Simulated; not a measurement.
# Ta: relaxing cell and atoms

Computed with an electronic-structure code (DFT LDA, scalar-relativistic, plane waves, PAW, unless a step's input says otherwise).

## (1) Starting point

It takes space group Im-3m (No. 229, cubic). Conventional cell: a = 3.303 Å, b = 3.303 Å, c = 3.303 Å, α = 90.00°, β = 90.00°, γ = 90.00°. Around Ta (site symmetry m-3m) lie 8 Ta at 2.86 Å.

Coordinates:

```cif
data_structure
_symmetry_space_group_name_H-M 'P 1'
_symmetry_Int_Tables_number 1
_cell_length_a 2.8601
_cell_length_b 2.8601
_cell_length_c 2.8601
_cell_angle_alpha 109.471
_cell_angle_beta 109.471
_cell_angle_gamma 109.471
_cell_volume 18.01
loop_
_atom_site_label
_atom_site_type_symbol
_atom_site_fract_x
_atom_site_fract_y
_atom_site_fract_z
_atom_site_occupancy
Ta1 Ta 0.00000 0.00000 0.00000 1
```

The structure comes from the Crystallography Open Database.

## (2) Relaxing cell and atoms: Ta, no spin

File input.yaml:

```yaml
crystal:
  lattice:
    - [-1.65128, 1.65128, 1.65128]
    - [1.65128, -1.65128, 1.65128]
    - [1.65128, 1.65128, -1.65128]
  atoms:
    - { symbol: Ta, position: [0.0, 0.0, 0.0] }
scf:
  occupations: { method: methfessel_paxton, width: 0.1 }
output:
  forces: true
  stress: true
  eigenvalues: true
  write_density: true
  write_potential: true
  elf: true
  volumetric_format: npy
kpoints:
  mp_grid: { grid: [20, 20, 20] }
hamiltonian:
  xc: lda
relax:
  f_tol: 0.01
  adjacent_minimum: "off"
  cell: { stress_tol: 0.05 }
```

Command:

```console
dft run input.yaml --threads 1 --pin off --max-ram 3072MiB --backend cpu --events-out ev --progress --plain --runs-dir out
```

What time and memory should one allow on 1 thread of AMD EPYC 7R43 (Zen 3), shared host?

About 38 s, with a peak of 0.4 GiB.
